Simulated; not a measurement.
# 64-atom supercell of zincblende InP, part 2 of 3

unnamed code, PAW.

## 3. HSE06 on the final geometry

Input file in.yaml:

```yaml
crystal:
  lattice:
    - [11.770543, 0.000000, 0.000000]
    - [0.000000, 11.770543, 0.000000]
    - [0.000000, 0.000000, 11.770543]
  atoms:
    - { symbol: In, position: [0.000000, 0.000000, 0.000000] }
    - { symbol: In, position: [0.000000, 0.000000, 0.500000] }
    - { symbol: In, position: [0.000000, 0.500000, 0.000000] }
    - { symbol: In, position: [0.000000, 0.500000, 0.500000] }
    - { symbol: In, position: [0.500000, 0.000000, 0.000000] }
    - { symbol: In, position: [0.500000, 0.000000, 0.500000] }
    - { symbol: In, position: [0.500000, 0.500000, 0.000000] }
    - { symbol: In, position: [0.500000, 0.500000, 0.500000] }
    - { symbol: In, position: [0.250000, 0.250000, 0.000000] }
    - { symbol: In, position: [0.250000, 0.250000, 0.500000] }
    - { symbol: In, position: [0.250000, 0.750000, 0.000000] }
    - { symbol: In, position: [0.250000, 0.750000, 0.500000] }
    - { symbol: In, position: [0.750000, 0.250000, 0.000000] }
    - { symbol: In, position: [0.750000, 0.250000, 0.500000] }
    - { symbol: In, position: [0.750000, 0.750000, 0.000000] }
    - { symbol: In, position: [0.750000, 0.750000, 0.500000] }
    - { symbol: In, position: [0.250000, 0.000000, 0.250000] }
    - { symbol: In, position: [0.250000, 0.000000, 0.750000] }
    - { symbol: In, position: [0.250000, 0.500000, 0.250000] }
    - { symbol: In, position: [0.250000, 0.500000, 0.750000] }
    - { symbol: In, position: [0.750000, 0.000000, 0.250000] }
    - { symbol: In, position: [0.750000, 0.000000, 0.750000] }
    - { symbol: In, position: [0.750000, 0.500000, 0.250000] }
    - { symbol: In, position: [0.750000, 0.500000, 0.750000] }
    - { symbol: In, position: [0.000000, 0.250000, 0.250000] }
    - { symbol: In, position: [0.000000, 0.250000, 0.750000] }
    - { symbol: In, position: [0.000000, 0.750000, 0.250000] }
    - { symbol: In, position: [0.000000, 0.750000, 0.750000] }
    - { symbol: In, position: [0.500000, 0.250000, 0.250000] }
    - { symbol: In, position: [0.500000, 0.250000, 0.750000] }
    - { symbol: In, position: [0.500000, 0.750000, 0.250000] }
    - { symbol: In, position: [0.500000, 0.750000, 0.750000] }
    - { symbol: P, position: [0.125000, 0.125000, 0.125000] }
    - { symbol: P, position: [0.125000, 0.125000, 0.625000] }
    - { symbol: P, position: [0.125000, 0.625000, 0.125000] }
    - { symbol: P, position: [0.125000, 0.625000, 0.625000] }
    - { symbol: P, position: [0.625000, 0.125000, 0.125000] }
    - { symbol: P, position: [0.625000, 0.125000, 0.625000] }
    - { symbol: P, position: [0.625000, 0.625000, 0.125000] }
    - { symbol: P, position: [0.625000, 0.625000, 0.625000] }
    - { symbol: P, position: [0.375000, 0.375000, 0.125000] }
    - { symbol: P, position: [0.375000, 0.375000, 0.625000] }
    - { symbol: P, position: [0.375000, 0.875000, 0.125000] }
    - { symbol: P, position: [0.375000, 0.875000, 0.625000] }
    - { symbol: P, position: [0.875000, 0.375000, 0.125000] }
    - { symbol: P, position: [0.875000, 0.375000, 0.625000] }
    - { symbol: P, position: [0.875000, 0.875000, 0.125000] }
    - { symbol: P, position: [0.875000, 0.875000, 0.625000] }
    - { symbol: P, position: [0.375000, 0.125000, 0.375000] }
    - { symbol: P, position: [0.375000, 0.125000, 0.875000] }
    - { symbol: P, position: [0.375000, 0.625000, 0.375000] }
    - { symbol: P, position: [0.375000, 0.625000, 0.875000] }
    - { symbol: P, position: [0.875000, 0.125000, 0.375000] }
    - { symbol: P, position: [0.875000, 0.125000, 0.875000] }
    - { symbol: P, position: [0.875000, 0.625000, 0.375000] }
    - { symbol: P, position: [0.875000, 0.625000, 0.875000] }
    - { symbol: P, position: [0.125000, 0.375000, 0.375000] }
    - { symbol: P, position: [0.125000, 0.375000, 0.875000] }
    - { symbol: P, position: [0.125000, 0.875000, 0.375000] }
    - { symbol: P, position: [0.125000, 0.875000, 0.875000] }
    - { symbol: P, position: [0.625000, 0.375000, 0.375000] }
    - { symbol: P, position: [0.625000, 0.375000, 0.875000] }
    - { symbol: P, position: [0.625000, 0.875000, 0.375000] }
    - { symbol: P, position: [0.625000, 0.875000, 0.875000] }
kpoints:
  mp_grid: { grid: [1, 1, 1] }
hamiltonian:
  xc: hse06
scf:
  occupations: { method: fermi_dirac, width: 0.01 }
output:
  forces: true
  eigenvalues: true
  populations: true
  eigenstates: { kpoints: [[0, 0, 0]], e_range: [-6.0, 6.0], localisation: true }
```

Output:

```text
Pseudopotentials: kind: paw
Functional definition: HSE06
  parameter a = 0.25
  parameter omega = 0.11/bohr
  exchange = pbe_x - a*pbe_x_sr(omega) + a*exact_x_sr(omega)
  correlation = pbe_c
Crystal: 64 atoms, lattice volume = 1630.758 Å³
Basis set: ecut = 420 eV, 31799 PW (Γ), exchange–correlation on 160×160×160 points (8 copies of the dense FFT grid, shifted against one another)
Bands: 352, of which v1, the nominal top of the filled ones, is band 288 counted from 1 (287 counted from 0)
Symmetry: 768 space group operations
Space group: F-43m (ITA 216), of the structure as read, at distance tolerance 1.2e-4 Å
k-points: 1
Non-local potential: In, projectors of the file, l = 0: 2, l = 1: 2, l = 2: 2, l = 3: 2
Non-local potential: P, projectors of the file, l = 0: 2, l = 1: 2, l = 2: 2
PAW form: soft (Blöchl's): semilocal exchange-correlation on the pseudo side does not see the compensation charge
PAW frozen core: In, regenerated for the run's functional, and the local potential with it (the file was generated under x = pbe(κ = 0.804, μ = 0.2195149727645171), c = pbe(β = 0.06672455060314922))
PAW frozen core: P, regenerated for the run's functional, and the local potential with it (the file was generated under x = pbe(κ = 0.804, μ = 0.2195149727645171), c = pbe(β = 0.06672455060314922))
PAW one-centre angular grid: In, 590 points (default); XC on 64 Gauss nodes
PAW one-centre angular grid: P, 110 points (default); XC on 64 Gauss nodes
Initial density: superposition of atomic densities (neutral atoms: chi_scale 0, normalization atom), corrected by the library's trained network
Initial wavefunctions: pseudopotential atomic-orbital guess
Functional: x = pbe(κ = 0.804, μ = 0.2195149727645171), c = pbe(β = 0.06672455060314922), warm-up for x = pbe(κ = 0.804, μ = 0.2195149727645171) + 0.25 (exact − pbe) at short range (hse, ω = 0.20786987370883472 Å⁻¹), c = pbe(β = 0.06672455060314922); HSE06 as pw.x's `hse` composes it (authors' and Libxc's form: `xc: wpbeh`)
SCF iter   1: F=—  HF=-203323.858976 eV  |F-HF|=—  |Δ(HF+E_count)|=         —  Δρ=1.36e-3  dr2=2.13e-2  ethr=1.77e-3  ⟨swp⟩=20.0  Hψ=1870  notcnv=5
preconditioner: auto → none  [insulator: Δε(μ)=0.634 eV  Ē_g=13.348 eV  σ=0.010 eV  W_gap=1.00  n_scr=340 (ndim 8)  ℏωp=22.1 eV  f_vac=0.024  D(μ)=0.00/eV (n_scr^D=0)]
iter 2 solved again at ethr=2.92e-7 eV; its pass at ethr=3.69e-6 eV (dr2=1.68e-3 eV) is discarded
SCF iter   2: F=—  HF=-203323.894782 eV  |F-HF|=—  |Δ(HF+E_count)|=   3.58e-2  Δρ=4.00e-4  dr2=1.67e-3  ethr=2.92e-7  ⟨swp⟩=9.0  Hψ=2325  notcnv=0  defer=15
SCF iter   3: F=—  HF=-203323.895690 eV  |F-HF|=—  |Δ(HF+E_count)|=   9.08e-4  Δρ=2.13e-4  dr2=4.04e-4  ethr=2.90e-7  ⟨swp⟩=6.0  Hψ=759  notcnv=0  defer=13
SCF iter   4: F=—  HF=-203323.896094 eV  |F-HF|=—  |Δ(HF+E_count)|=   4.04e-4  Δρ=6.62e-5  dr2=4.92e-5  ethr=7.01e-8  ⟨swp⟩=7.0  Hψ=822  notcnv=0  defer=10
SCF iter   5: F=-203323.896169 eV  HF=-203323.896164 eV  |F-HF|=4.48e-6  |Δ(HF+E_count)|=   7.06e-5  Δρ=2.06e-5  dr2=4.67e-6  ethr=8.54e-9  ⟨swp⟩=20.0  Hψ=1061  notcnv=2  defer=1
SCF 1 stopped early in 5 iterations: F = -203323.896169 eV  dr2 = 4.67e-6
Initial density: handed on by an earlier stage of this run
Initial wavefunctions: those handed on with the density
Functional: x = pbe(κ = 0.804, μ = 0.2195149727645171) + 0.25 (exact − pbe) at short range (hse, ω = 0.20786987370883472 Å⁻¹), c = pbe(β = 0.06672455060314922); HSE06 as pw.x's `hse` composes it (authors' and Libxc's form: `xc: wpbeh`)
Exchange kernel: α = 0.2500, screened, ω = 0.2079 Å⁻¹, Wigner–Seitz truncation, v(0) = 972.9917 eV·Å³, q-mesh 1×1×1, nearest image of the exchange supercell L = 11.77 Å, pair-density grid 60×60×60, without the augmentation charges, whose exchange is taken in its separable form (sized by the pseudopotential files, 80×80×80 at the most), smooth part of the exact exchange by density-matrix convolutio [...]
Frozen-core exchange: fock
SCF iter   1: F=—  HF=-203469.041702 eV  |F-HF|=—  |Δ(HF+E_count)|=         —  Δρ=5.23e-3  dr2=2.71e-1  ethr=8.10e-9  ⟨swp⟩=18.0  Hψ=2800  notcnv=0
preconditioner: auto → none  [insulator: Δε(μ)=1.409 eV  Ē_g=15.329 eV  σ=0.010 eV  W_gap=1.00  n_scr=340 (ndim 8)  ℏωp=22.1 eV  f_vac=0.021  D(μ)=0.00/eV (n_scr^D=0)]
SCF iter   2: F=—  HF=-203468.976708 eV  |F-HF|=—  |Δ(HF+E_count)|=   6.50e-2  Δρ=1.63e-3  dr2=4.70e-2  ethr=8.10e-9  ⟨swp⟩=6.0  Hψ=1732  notcnv=0
SCF iter   3: F=—  HF=-203469.150452 eV  |F-HF|=—  |Δ(HF+E_count)|=   1.74e-1  Δρ=1.19e-3  dr2=1.35e-2  ethr=8.10e-9  ⟨swp⟩=7.0  Hψ=1893  notcnv=0
SCF iter   4: F=—  HF=-203469.147487 eV  |F-HF|=—  |Δ(HF+E_count)|=   2.97e-3  Δρ=1.83e-4  dr2=6.88e-4  ethr=8.10e-9  ⟨swp⟩=5.0  Hψ=1341  notcnv=0
SCF iter   5: F=-203469.150216 eV  HF=-203469.150268 eV  |F-HF|=5.21e-5  |Δ(HF+E_count)|=   2.78e-3  Δρ=1.22e-4  dr2=1.50e-4  ethr=8.10e-9  ⟨swp⟩=5.0  Hψ=1255  notcnv=0
SCF 2 stopped early in 5 iterations: F = -203469.150216 eV  dr2 = 1.50e-4
hybrid outer 1: dexx = +2.003e-1 eV, tail = 5.61e-4 eV
SCF iter   1: F=—  HF=-203469.144547 eV  |F-HF|=—  |Δ(HF+E_count)|=         —  Δρ=4.51e-5  dr2=2.76e-5  ethr=4.87e-7  ⟨swp⟩=9.0  Hψ=804  notcnv=0
preconditioner: auto → none  [insulator: Δε(μ)=1.464 eV  Ē_g=15.298 eV  σ=0.010 eV  W_gap=1.00  n_scr=340 (ndim 8)  ℏωp=22.1 eV  f_vac=0.022  D(μ)=0.00/eV (n_scr^D=0)]
SCF iter   2: F=—  HF=-203469.144554 eV  |F-HF|=—  |Δ(HF+E_count)|=   6.46e-6  Δρ=1.61e-5  dr2=4.33e-6  ethr=3.57e-9  ⟨swp⟩=5.0  Hψ=1159  notcnv=0
SCF iter   3: F=—  HF=-203469.144562 eV  |F-HF|=—  |Δ(HF+E_count)|=   8.92e-6  Δρ=5.29e-6  dr2=4.17e-7  ethr=5.02e-10  ⟨swp⟩=6.0  Hψ=949  notcnv=0  defer=6
SCF iter   4: F=-203469.144562 eV  HF=-203469.144562 eV  |F-HF|=3.14e-8  |Δ(HF+E_count)|=   1.33e-7  Δρ=2.24e-6  dr2=8.06e-8  ethr=5.31e-11  ⟨swp⟩=6.0  Hψ=1113  notcnv=0  defer=6
SCF 3 converged in 4 iterations: F = -203469.144562 eV  dr2 = 8.06e-8
  Residual-converged pass: ⟨swp⟩=3.0  Hψ=655  notcnv=0  max |occ|·‖R‖ = 6.0e-6 eV (tolerance 6.7e-6 eV)  dr2=8.27e-8  dr2_onsite=1.28e-8  max |Δocc| = 0.0e0
[... from here the SCF cycle lines were not kept, up to the last twenty ...]
hybrid outer 2: dexx = +9.833e-6 eV, tail = 2.35e-7 eV, Δε = 9.29e-4 eV (about 3.44e-5 eV left of the loop's levels)
NSCF: frozen V_eff on 1 k-points
hybrid SCF converged: 2 outer / 9 inner (+5 warm-up), last move |dexx| = 9.83e-6 eV, tail = 2.35e-7 eV
Stability not checked: this state was not tested for a lower state beside it, because the functional holds exact exchange (a hybrid, or Hartree-Fock), whose exchange loop this test does not read (fock_operator; see scf.lower_state_search)
Free energy (F): -203469.144562 eV
Harris-Foulkes:  -203469.144562 eV  (|F-HF|=3.14e-8)
Internal energy: -203469.144562 eV  (E = F + TS)
E sigma→0 (E₀):  -203469.144562 eV
Fermi energy:    7.180877 eV
--- Per-component energies (eV) ---
  E_band       = -2640.850716
  E_kinetic    = 10041.009402
  E_local      = -45027.530942  (includes V_loc(G=0)·N_el)
  E_nonlocal   = 12839.956614
  E_hartree    = 17806.742186
  E_xc         = -7061.750710
  E_vxc        = -4104.617336  (∫ρ·V_xc dr)
  E_exx        = -1295.801048  (= α·E_x^exact, valence–valence)
  E_paw        = -151884.143005  (= ΣΔE_a)
  E_vpaw       = -9411.511889  (= ΣTr[D̂ρ^β])
  E_aug_tail   = 0.000957  (compensation charges beyond the density's cutoff)
  E_ewald      = -38901.566482
  E_core_change = 13.938450  (= ΣΔE_core)
  E_smearing   = -0.000000  (= −TS)
  E_closure    = 0.000016  (closes the sum)
  Σ components = -203469.144562   (vs F -203469.144562, Δ=0.00e0)
--- Forces (eV/Å), atoms counted from 1 ---
  atom   1  In     0.00000000    -0.00000000    -0.00000000
  atom   2  In    -0.00000000    -0.00000000     0.00000000
  atom   3  In     0.00000000    -0.00000000     0.00000000
  atom   4  In     0.00000000    -0.00000000     0.00000000
  atom   5  In     0.00000000     0.00000000    -0.00000000
  atom   6  In    -0.00000000    -0.00000000     0.00000000
  atom   7  In     0.00000000     0.00000000    -0.00000000
  atom   8  In     0.00000000    -0.00000000     0.00000000
  atom   9  In     0.00000000     0.00000000    -0.00000000
  atom  10  In    -0.00000000    -0.00000000    -0.00000000
  atom  11  In     0.00000000    -0.00000000     0.00000000
  atom  12  In    -0.00000000     0.00000000     0.00000000
  atom  13  In     0.00000000     0.00000000    -0.00000000
  atom  14  In    -0.00000000    -0.00000000    -0.00000000
  atom  15  In    -0.00000000    -0.00000000    -0.00000000
  atom  16  In    -0.00000000    -0.00000000    -0.00000000
  atom  17  In    -0.00000000     0.00000000    -0.00000000
  atom  18  In     0.00000000     0.00000000    -0.00000000
  atom  19  In     0.00000000     0.00000000    -0.00000000
  atom  20  In    -0.00000000     0.00000000    -0.00000000
  atom  21  In    -0.00000000     0.00000000     0.00000000
  atom  22  In    -0.00000000     0.00000000     0.00000000
  atom  23  In     0.00000000     0.00000000    -0.00000000
  atom  24  In    -0.00000000     0.00000000    -0.00000000
  atom  25  In    -0.00000000    -0.00000000    -0.00000000
  atom  26  In    -0.00000000    -0.00000000    -0.00000000
  atom  27  In     0.00000000     0.00000000     0.00000000
  atom  28  In    -0.00000000    -0.00000000    -0.00000000
  atom  29  In    -0.00000000     0.00000000    -0.00000000
  atom  30  In     0.00000000    -0.00000000     0.00000000
  atom  31  In    -0.00000000     0.00000000    -0.00000000
  atom  32  In    -0.00000000    -0.00000000     0.00000000
  atom  33  P      0.00000000    -0.00000000    -0.00000000
  atom  34  P     -0.00000000    -0.00000000    -0.00000000
  atom  35  P      0.00000000    -0.00000000    -0.00000000
  atom  36  P      0.00000000    -0.00000000    -0.00000000
  atom  37  P     -0.00000000    -0.00000000     0.00000000
  atom  38  P      0.00000000     0.00000000    -0.00000000
  atom  39  P     -0.00000000    -0.00000000    -0.00000000
  atom  40  P      0.00000000     0.00000000    -0.00000000
  atom  41  P     -0.00000000    -0.00000000    -0.00000000
  atom  42  P     -0.00000000    -0.00000000     0.00000000
  atom  43  P      0.00000000    -0.00000000    -0.00000000
  atom  44  P      0.00000000    -0.00000000     0.00000000
  atom  45  P     -0.00000000     0.00000000     0.00000000
  atom  46  P     -0.00000000     0.00000000     0.00000000
  atom  47  P      0.00000000    -0.00000000     0.00000000
  atom  48  P      0.00000000    -0.00000000     0.00000000
  atom  49  P      0.00000000    -0.00000000    -0.00000000
  atom  50  P      0.00000000    -0.00000000    -0.00000000
  atom  51  P     -0.00000000    -0.00000000    -0.00000000
  atom  52  P      0.00000000    -0.00000000     0.00000000
  atom  53  P      0.00000000    -0.00000000    -0.00000000
  atom  54  P      0.00000000    -0.00000000    -0.00000000
  atom  55  P     -0.00000000    -0.00000000     0.00000000
  atom  56  P      0.00000000     0.00000000     0.00000000
  atom  57  P     -0.00000000    -0.00000000     0.00000000
  atom  58  P     -0.00000000    -0.00000000     0.00000000
  atom  59  P      0.00000000    -0.00000000    -0.00000000
  atom  60  P      0.00000000    -0.00000000    -0.00000000
  atom  61  P     -0.00000000    -0.00000000    -0.00000000
  atom  62  P     -0.00000000     0.00000000     0.00000000
  atom  63  P      0.00000000    -0.00000000     0.00000000
  atom  64  P      0.00000000    -0.00000000    -0.00000000
  max |Σ_I F_I| component: 2.83e-22 eV/Å
--- Band table (eV) ---
  k-point 0: bands = ["-9.6600", "-9.6600", "-9.6600", "-9.6277", "-9.6277", "-9.6277", "-9.6277", "-9.6277", "-9.6277", "-9.5942", "-9.5942", "-9.5942", "-9.5942", "-9.5908", "-9.5908", "-9.5908", "-9.5908", "-9.5908", "-9.5908", "-9.5908", "-9.5908", "-9.5908", "-9.5908", "-9.5908", "-9.5908", "-9.5820", "-9.5820", "-9.5820", "-9.5820", "-9.5820", "-9.5820", "-9.4892", "-9.4892", "-9.4892", "-9.4502", "-9.4502", "-9.4502", "-9.4502", "-9.4502", "-9.4502", "-9.4502", "-9.4502", "-9.4429", "-9.4429", "-9.4429", "-9.4429", "-9.4429", "-9.4429", "-9.4429", "-9.4429", "-9.4429", "-9.4429", "-9.4429", "-9.4429", "-9.4397", "-9.4397", "-9.4397", "-9.4397", "-9.4397", "-9.4397", "-9.4397", "-9.4397", "-9.4397", "-9.4397", "-9.4397", "-9.4397", "-9.4376", "-9.4376", "-9.4376", "-9.4376", "-9.4376", "-9.4376", "-9.4376", "-9.4376", "-9.4376", "-9.4376", "-9.4376", "-9.4376", "-9.4295", "-9.4295", "-9.4295", "-9.4295", "-9.4295", "-9.4295", "-9.3948", "-9.3948", "-9.3948", "-9.3948", "-9.3948", "-9.3948", "-9.3880", "-9.3880", "-9.3880", "-9.3880", "-9.3880", "-9.3880", "-9.3788", "-9.3788", "-9.3788", "-9.3527", "-9.3527", "-9.3527", "-9.3527", "-9.3527", "-9.3527", "-9.3514", "-9.3514", "-9.3514", "-9.3514", "-9.3514", "-9.3514", "-9.3324", "-9.3324", "-9.3324", "-9.3324", "-9.3324", "-9.3324", "-9.3324", "-9.3324", "-9.3324", "-9.3324", "-9.3324", "-9.3324", "-9.3310", "-9.3310", "-9.3269", "-9.3269", "-9.3269", "-9.3269", "-9.3269", "-9.3269", "-9.3269", "-9.3269", "-9.3269", "-9.3269", "-9.3269", "-9.3269", "-9.3196", "-9.3196", "-9.3196", "-9.3196", "-9.3196", "-9.3196", "-9.3196", "-9.3196", "-9.3176", "-9.3176", "-9.3176", "-9.3176", "-9.3176", "-9.3176", "-9.3150", "-9.3150", "-9.3150", "-9.3150", "-9.3150", "-9.3150", "-9.2990", "-9.2990", "-9.2990", "-6.1866", "-5.2263", "-5.2263", "-5.2263", "-5.2263", "-5.2263", "-5.2263", "-4.4882", "-4.4882", "-4.4882", "-4.4882", "-4.4882", "-4.4882", "-4.4882", "-4.4882", "-4.4882", "-4.4882", "-4.4882", "-4.4882", "-4.3555", "-4.3555", "-4.3555", "-4.3555", "-3.6528", "-3.6528", "-3.6528", "-3.5764", "-3.5764", "-3.5764", "-3.5764", "-3.5764", "-3.5764", "0.2616", "0.2616", "0.2616", "0.2708", "0.2708", "0.2708", "0.2708", "0.4402", "0.4402", "0.4402", "0.4402", "0.4402", "0.4402", "1.3353", "1.3353", "1.3353", "1.3353", "1.3353", "1.3353", "1.3353", "1.3353", "1.3353", "1.3353", "1.3353", "1.3353", "2.9234", "2.9234", "2.9234", "2.9234", "2.9234", "2.9234", "3.2781", "3.2781", "3.2781", "3.2781", "3.2781", "3.2781", "3.3546", "3.3546", "3.3546", "3.3546", "3.3546", "3.3546", "3.4465", "3.4465", "3.4465", "3.4465", "3.4465", "3.4465", "3.4465", "3.4465", "3.4465", "3.4465", "3.4465", "3.4465", "3.9480", "3.9480", "3.9480", "3.9480", "3.9480", "3.9480", "4.9415", "4.9415", "4.9415", "4.9415", "4.9415", "4.9415", "4.9415", "4.9415", "4.9415", "4.9415", "4.9415", "4.9415", "5.3458", "5.3458", "5.3458", "5.3458", "5.3458", "5.3458", "5.3458", "5.3458", "5.3458", "5.3458", "5.3458", "5.3458", "5.3999", "5.3999", "5.3999", "5.3999", "5.3999", "5.3999", "5.3999", "5.3999", "6.4432", "6.4432", "6.4432", "7.9075", "8.6904", "8.6904", "8.6904", "8.6904", "8.8322", "8.8322", "8.8322", "9.4453", "9.4453", "9.4453", "9.6500", "9.6500", "9.6500", "9.6500", "9.6500", "9.6500", "10.2676", "10.2676", "10.2676", "10.2676", "10.2676", "10.2676", "10.2676", "10.2676", "10.2676", "10.2676", "10.2676", "10.2676", "10.3762", "10.3762", "10.3762", "10.3762", "10.3762", "10.3762", "11.3529", "11.3529", "11.3529", "11.4816", "11.4816", "11.4816", "11.4816", "11.4816", "11.4816", "11.7956", "11.7956", "11.7956", "11.7956", "11.7956", "11.7956", "12.0874", "12.0874", "12.0874", "12.0874", "12.0874", "12.0874", "12.0874", "12.0874", "12.3955", "12.3955", "12.3955", "12.3955", "12.3955", "12.3955"]
--- Löwdin populations: 64 sites ---
  site symbol       q [e]
     0     In     12.6332
     1     In     12.6332
     2     In     12.6332
     3     In     12.6332
     4     In     12.6332
     5     In     12.6332
     6     In     12.6332
     7     In     12.6332
     8     In     12.6332
     9     In     12.6332
    10     In     12.6332
    11     In     12.6332
    12     In     12.6332
    13     In     12.6332
    14     In     12.6332
    15     In     12.6332
    16     In     12.6332
    17     In     12.6332
    18     In     12.6332
    19     In     12.6332
    20     In     12.6332
    21     In     12.6332
    22     In     12.6332
    23     In     12.6332
    24     In     12.6332
    25     In     12.6332
    26     In     12.6332
    27     In     12.6332
    28     In     12.6332
    29     In     12.6332
    30     In     12.6332
    31     In     12.6332
    32      P      5.3232
    33      P      5.3232
    34      P      5.3232
    35      P      5.3232
    36      P      5.3232
    37      P      5.3232
    38      P      5.3232
    39      P      5.3232
    40      P      5.3232
    41      P      5.3232
    42      P      5.3232
    43      P      5.3232
    44      P      5.3232
    45      P      5.3232
    46      P      5.3232
    47      P      5.3232
    48      P      5.3232
    49      P      5.3232
    50      P      5.3232
    51      P      5.3232
    52      P      5.3232
    53      P      5.3232
    54      P      5.3232
    55      P      5.3232
    56      P      5.3232
    57      P      5.3232
    58      P      5.3232
    59      P      5.3232
    60      P      5.3232
    61      P      5.3232
    62      P      5.3232
    63      P      5.3232
  spilling = 0.002424 (of n_electrons = 576.000000)
```

Wall time 39 s (1 × data-centre GPU with 8 threads, shared host); peak host memory 5.3 GiB.

Spacing of the frontier levels at the Γ point alone: 1.46 eV (6.443 to 7.908 eV).

The states next to the gap (eigenstates.tsv), from the top filled level:

```csv
level (eV),spin,filling,atoms sharing it,main element,its share,largest atom
0.00,both,2.00,46.3,P,0.81,–
0.00,both,2.00,46.3,P,0.81,–
0.00,both,2.00,46.3,P,0.81,–
1.46,both,0.00,63.0,In,0.56,–
```

The forces are under 0.005 eV/Å at this level too; no stress was asked, so this says nothing of the cell.

(Part 2 of 3 ends here.)
